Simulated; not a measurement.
# PtSe2: the cost of one run

Computed with an electronic-structure code (DFT PBE, scalar-relativistic, plane waves, PAW, unless a step's input says otherwise).

7 further runs of the same task are left out: 1 that didn't finish, 6 set aside as unsound or not needed.

## 1. The starting structure

Symmetry: P-3m1, No. 164, trigonal system. Conventional cell: a = 3.752 Å, b = 3.752 Å, c = 6.501 Å, α = 90.00°, β = 90.00°, γ = 120.00°. Pt (site symmetry -3m) is surrounded by 6 Se at 2.53 Å. Se (site symmetry 3m) has 3 Pt at 2.53 Å as nearest neighbours.

Coordinates:

```
Pt Se
1.0
     3.75156    0.00000    0.00000
    -1.87578    3.24895    0.00000
     0.00000    0.00000    6.50133
Pt Se
1 2
Direct
  0.00000 0.00000 0.00000
  0.66667 0.33333 0.79903
  0.33333 0.66667 0.20097
```

It goes back to an entry of the Materials Project.

It is the result of an earlier relaxation at this level (volume 26.41 Å³/atom; gap on the mesh: 0.88 eV).

The other end member, Te2Pt, comes from an earlier run at this level (3 atoms, E(σ→0) -26484.0988 eV, gap none (metal)).

## 2. The supercell

The supercell (0 0 -1; 0 2 0; 2 0 0, in the relaxed cell's vectors) has 12 atoms and 8 Se sites. Mesh and smearing are the same for all, so that energies can be compared.

## 3. End member PtSe2 in the supercell

File input.yaml:

```yaml
crystal:
  lattice:
    - [0.0, 0.0, -6.5013342735]
    - [-3.7515595126, 6.4978916833, 0.0]
    - [7.5031190251, 1.0e-10, 0.0]
  atoms:
    - { symbol: Pt, position: [0.0, 0.0, 0.0] }
    - { symbol: Pt, position: [0.0, 0.5, 0.0] }
    - { symbol: Pt, position: [0.0, 0.0, 0.5] }
    - { symbol: Pt, position: [0.0, 0.5, 0.5] }
    - { symbol: Se, position: [0.2009691962, 0.1666666667, 0.3333333333] }
    - { symbol: Se, position: [0.2009691962, 0.6666666667, 0.3333333333] }
    - { symbol: Se, position: [0.2009691962, 0.1666666667, 0.8333333333] }
    - { symbol: Se, position: [0.2009691962, 0.6666666667, 0.8333333333] }
    - { symbol: Se, position: [0.7990308038, 0.3333333333, 0.1666666667] }
    - { symbol: Se, position: [0.7990308038, 0.8333333333, 0.1666666667] }
    - { symbol: Se, position: [0.7990308038, 0.3333333333, 0.6666666667] }
    - { symbol: Se, position: [0.7990308038, 0.8333333333, 0.6666666667] }
basis:
  ecutwfc: 420
kpoints:
  mp_grid: { grid: [6, 6, 6] }
hamiltonian:
  xc: pbe
scf:
  occupations: { method: gaussian, width: 0.1 }
output:
  forces: true
  stress: true
  eigenvalues: true
relax:
  adjacent_minimum: "off"
  f_tol: 0.015
  max_steps: 60
  cell: { stress_tol: 0.15 }
```

On the command line:

```bash
dft run input.yaml --threads 2 --pin off --max-ram 5120MiB --backend cpu --events-out ev --progress --plain --runs-dir out
```

Q: Estimate wall time and peak memory on 2 threads of AMD EPYC 7R43 (Zen 3), shared host.

About 80 s, with a peak of 1.3 GiB.
